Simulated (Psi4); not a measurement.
# OF2 (oxygen difluoride): DSD-PBEP86/cc-pVTZ (density fitting for correlation)

Aim: the vertical singlet–triplet gap of OF2 (oxygen difluoride) at DSD-PBEP86/cc-pVTZ (density fitting for correlation), from 2 runs. 

The calculation is run with Psi4 1.11.

**Experimental background.**

Oxygen difluoride, F₂O: measured properties of the free molecule

Oxygen difluoride is a bent molecule of C₂ᵥ symmetry, in which two equal single bonds join the fluorine atoms to a central oxygen that keeps two lone pairs. All values here are for the gas and come from reference works.

Microwave spectroscopy gives an equilibrium O–F distance of 1.4053 Å and an equilibrium F–O–F angle of 103.07° [6]. Another compilation lists 1.42 Å [5], an older value that is too long by about 0.015 Å. The angle hardly changes between compilations: 103.1° for the effective r₀ structure [4] and 103.2° [5].

Because the two fluorine atoms lie close to the axis of least inertia, the molecule is a near-prolate asymmetric top. Its rotational constants in the ground vibrational level are A₀ = 1.961 cm⁻¹, B₀ = 0.363 cm⁻¹ and C₀ = 0.306 cm⁻¹ [4].

Although the bonds are polar, the total dipole moment is small, listed as 0.297 D [7] and 0.30 D [8]. A further entry of 0.2 D [5] is old and coarse, and is too low.

The bonds are weak, and the molecule lies slightly above its elements in enthalpy. The formation enthalpy of the ideal gas at 0 K is 6.40 ± 0.38 kcal/mol [3]. The standard enthalpy of formation is given as 24.7 kJ/mol [1], or about 5.9 kcal/mol; an older compiled value at 298.15 K is 5.5 kcal/mol [2], which is somewhat low. The step from 6.40 to 5.9 kcal/mol is about what the heat contents of the molecule and its elements require between 0 K and room temperature. Zero-point energy matters here: it raises the 0 K formation enthalpy by roughly 0.7 kcal/mol over the static reaction energy, which is more than the quoted uncertainty.

Sources

[1] a printed reference work, on thermochemical data of elements and inorganic compounds
[2] a printed reference work, on heats and free energies of formation, inorganic compounds
[3] a printed reference work, on enthalpies of formation of small gas molecules
[4] a printed reference work, on rotational constants and geometry of small molecules
[5] a printed reference work, on dipole moments and bond data of small molecules
[6] a printed reference work, on gas-phase molecular structures of inorganic molecules
[7] a printed reference work, on dielectric and surface properties of inorganic substances
[8] a printed reference work, on bond lengths and dipole moments of small molecules

The runs below aren't set against these values.

### 1 Starting point

OF2: 3 atoms, total charge 0, spin state singlet. As SMILES, `FOF`. The shape is that of a PBE0-D4/def2-TZVP optimisation.

Bond lengths: F1–O2 1.381 Å, O2–F3 1.381 Å. Angles: F1–O2–F3 103.9°.

### 2 The energy at DSD-PBEP86/cc-pVTZ (density fitting for correlation)

f2o.json

```json
{
 "schema_name": "qcschema_input",
 "schema_version": 1,
 "molecule": {
  "schema_name": "qcschema_molecule",
  "schema_version": 2,
  "symbols": ["F", "O", "F"],
  "geometry": [1.80145702, -0.64243129, 0.92269657, 0.00098266, 1.06563546, 0.11723861, -1.80243967, -0.42322306, -1.03993518],
  "molecular_charge": 0,
  "molecular_multiplicity": 1,
  "fix_symmetry": "c1"
 },
 "driver": "energy",
 "model": {
  "method": "dsd-pbep86",
  "basis": "cc-pVTZ"
 },
 "keywords": {
  "puream": true,
  "e_convergence": 1e-09,
  "d_convergence": 1e-08,
  "scf_type": "pk",
  "dft_radial_points": 99,
  "dft_spherical_points": 590,
  "num_frozen_docc": 3
 }
}
```

Run with:

```bash
$ psi4 --qcschema f2o.json -n 1 --memory 2200MB
```

stdout:

```text
[...]
  Running in c1 symmetry.
[...]
  Nuclear repulsion =   74.899326465637344
[...]
  Multiplicity = 1
[...]
  Nalpha       = 13
  Nbeta        = 13
[...]
    Number of basis functions: 90
[...]
   @RKS iter   1:  -273.95254157733393   -5.86665e-01   4.68306e-03 DIIS/ADIIS
[...]
   @RKS iter  11:  -274.01046267361284   -1.23350e-11   6.19769e-09 DIIS
[...]
    Orbital Energies [Eh]
    ---------------------
    Doubly Occupied:
       1A    -25.829570     2A    -25.829553     3A    -20.306178
       4A     -1.632119     5A     -1.507635     6A     -1.167716
       7A     -0.750654     8A     -0.737461     9A     -0.732446
      10A     -0.637207    11A     -0.602761    12A     -0.587546
      13A     -0.492740
[...]
  @RKS Final Energy:  -274.01046267361284
   => Energetics <=
    Nuclear Repulsion Energy =             74.8993264656373441
    One-Electron Energy =                -530.2477424483904542
    Two-Electron Energy =                 189.6636951738388177
    DFT Exchange-Correlation Energy =      -8.3257418646985020
    Empirical Dispersion Energy =           0.0000000000000000
    VV10 Nonlocal Energy =                  0.0000000000000000
    Total Energy =                       -274.0104626736128353
[...]
 Multipole Moments:
 ------------------------------------------------------------------------------------
     Multipole            Electronic (a.u.)      Nuclear  (a.u.)        Total (a.u.)
 ------------------------------------------------------------------------------------
 L = 1.  Multiply by 2.5417464519 to convert [e a0] to [Debye]
 Dipole X            :         -0.0184781            0.0256463            0.0071682
 Dipole Y            :         -0.3444977            0.4778271            0.1333294
 Dipole Z            :          0.0000000            0.0000000            0.0000000
 Magnitude           :                                                    0.1335220
[...]
```

The result, in JSON:

```text
{
 "driver": "energy",
 "model": {
  "method": "dsd-pbep86",
  "basis": "cc-pVTZ"
 },
 "success": true,
 "return_result": -274.4048774509578,
 "properties": {
  "calcinfo_nbasis": 90,
  "calcinfo_nmo": 90,
  "calcinfo_nalpha": 13,
  "calcinfo_nbeta": 13,
  "calcinfo_natom": 3,
  "nuclear_repulsion_energy": 74.89932646563734,
  "return_energy": -274.4048774509578,
  "scf_one_electron_energy": -530.2477424483905,
  "scf_two_electron_energy": 189.66369517383882,
  "scf_xc_energy": -8.325741864698502,
  "scf_dipole_moment": [0.007168154559879486, 0.1333294389721975, 6.302004905708093e-16],
  "scf_total_energy": -274.01046267361284,
  "scf_iterations": 11
 }
}
```

It took 17 s on 1 thread of Intel Xeon at 2.50GHz (Skylake/Cascade Lake), shared host; peak memory 0.73 GiB.

### 3 The triplet

job.py

```python
import psi4

psi4.set_memory(2200000000)
psi4.set_num_threads(1)
psi4.set_output_file('f2o.out', False)

geom = psi4.geometry("""
0 3
F      1.80145702    -0.64243129     0.92269657
O      0.00098266     1.06563546     0.11723861
F     -1.80243967    -0.42322306    -1.03993518
units bohr
symmetry c1
no_reorient
no_com
""")

psi4.set_options({
    'basis': 'cc-pVTZ',
    'reference': 'uks',
    'puream': True,
    'e_convergence': 1e-09,
    'd_convergence': 1e-08,
    'scf_type': 'pk',
    'dft_radial_points': 99,
    'dft_spherical_points': 590,
    'num_frozen_docc': 3,
    'maxiter': 100,
})

result, w = psi4.energy("DSD-PBEP86", return_wfn=True)
print('E =', round(result, 9))
for k, v in sorted(psi4.core.scalar_variables().items()):
    print(f'{k:45s} {v:18.10f}')
```

Run with:

```bash
$ python job.py
```

f2o.out:

```text
[...]
  Running in c1 symmetry.
[...]
  Nuclear repulsion =   74.899326465637358
[...]
  Multiplicity = 3
[...]
  Nalpha       = 14
  Nbeta        = 12
[...]
    Number of basis functions: 90
[...]
   @UKS iter   1:  -273.80451471736524   -4.38638e-01   4.83419e-03 DIIS/ADIIS
[...]
   @UKS iter  21:  -273.87885896258973    1.17097e-11   5.01155e-09 DIIS
[...]
   @S^2 Observed:                2.047735567E+00
[...]
    Orbital Energies [Eh]
    ---------------------
    Alpha Occupied:
       1A    -25.794444     2A    -25.794350     3A    -20.359329
       4A     -1.670544     5A     -1.518844     6A     -1.246930
       7A     -0.809569     8A     -0.809424     9A     -0.791241
      10A     -0.633633    11A     -0.603193    12A     -0.602614
      13A     -0.564261    14A     -0.358128
    Alpha Virtual:
      15A      0.046344    16A      0.576473    17A      0.608410
      18A      0.610626    19A      0.795683    20A      0.817113
      21A      0.837407    22A      0.879051    23A      0.887863
      24A      0.941291    25A      1.010839    26A      1.421015
[...]
  @UKS Final Energy:  -273.87885896258973
   => Energetics <=
    Nuclear Repulsion Energy =             74.8993264656373583
    One-Electron Energy =                -530.3784331534020566
    Two-Electron Energy =                 189.9453283887480666
    DFT Exchange-Correlation Energy =      -8.3450806635731354
    Empirical Dispersion Energy =           0.0000000000000000
    VV10 Nonlocal Energy =                  0.0000000000000000
    Total Energy =                       -273.8788589625897316
[...]
 Multipole Moments:
 ------------------------------------------------------------------------------------
     Multipole            Electronic (a.u.)      Nuclear  (a.u.)        Total (a.u.)
 ------------------------------------------------------------------------------------
 L = 1.  Multiply by 2.5417464519 to convert [e a0] to [Debye]
 Dipole X            :          0.0011573           -0.0009826            0.0001748
 Dipole Y            :          1.5273147           -1.0658055            0.4615093
 Dipole Z            :          0.1678742           -0.1172386            0.0506356
 Magnitude           :                                                    0.4642788
[...]
```

Standard output:

```text
E = -274.261212605
CURRENT ENERGY                                   -274.2612126049
CURRENT REFERENCE ENERGY                         -273.8788589626
DD SOLVATION ENERGY                                 0.0000000000
DFT FUNCTIONAL TOTAL ENERGY                      -273.8788589626
DFT TOTAL ENERGY                                 -274.2612126049
DFT VV10 ENERGY                                     0.0000000000
DFT XC ENERGY                                      -8.3450806636
DOUBLE-HYBRID CORRECTION ENERGY                    -0.3823536423
DSD-PBEP86 DOUBLE-HYBRID CORRECTION ENERGY         -0.3823536423
DSD-PBEP86 TOTAL ENERGY                          -274.2612126049
GRID ELECTRONS ALPHA                               14.0000002748
GRID ELECTRONS BETA                                12.0000002332
GRID ELECTRONS TOTAL                               26.0000005080
NUCLEAR REPULSION ENERGY                           74.8993264656
ONE-ELECTRON ENERGY                              -530.3784331534
PCM POLARIZATION ENERGY                             0.0000000000
PE ENERGY                                           0.0000000000
SCF ITERATION ENERGY                             -273.8788589626
SCF ITERATIONS                                     21.0000000000
SCF TOTAL ENERGY                                 -273.8788589626
TWO-ELECTRON ENERGY                               189.9453283887
XC GRID RADIAL POINTS                              99.0000000000
XC GRID SPHERICAL POINTS                          590.0000000000
XC GRID TOTAL POINTS                           166978.0000000000
```

It took 32 s on 1 thread of Intel Xeon at 2.50GHz (Skylake/Cascade Lake), shared host; peak memory 0.73 GiB.

### 4 Results

At DSD-PBEP86/cc-pVTZ (density fitting for correlation), 3 core orbitals frozen:

```
                                                         quantity          value
                                            singlet: total energy  -274.40488 Eh
                       singlet: HOMO energy (SCF part's orbitals)      -13.41 eV
                       singlet: LUMO energy (SCF part's orbitals)        1.82 eV
                     singlet: HOMO–LUMO gap (SCF part's orbitals)       15.23 eV
                                            triplet: total energy  -274.26121 Eh
triplet: HOMO energy (SCF part's orbitals) (highest over α and β)       -9.75 eV
 triplet: LUMO energy (SCF part's orbitals) (lowest over α and β)       -1.71 eV
                                                    triplet: ⟨S²⟩          2.048
                 vertical energy of the triplet above the singlet       3.909 eV
```

In words: At this shape the triplet lies 3.91 eV (90 kcal/mol) above the singlet.
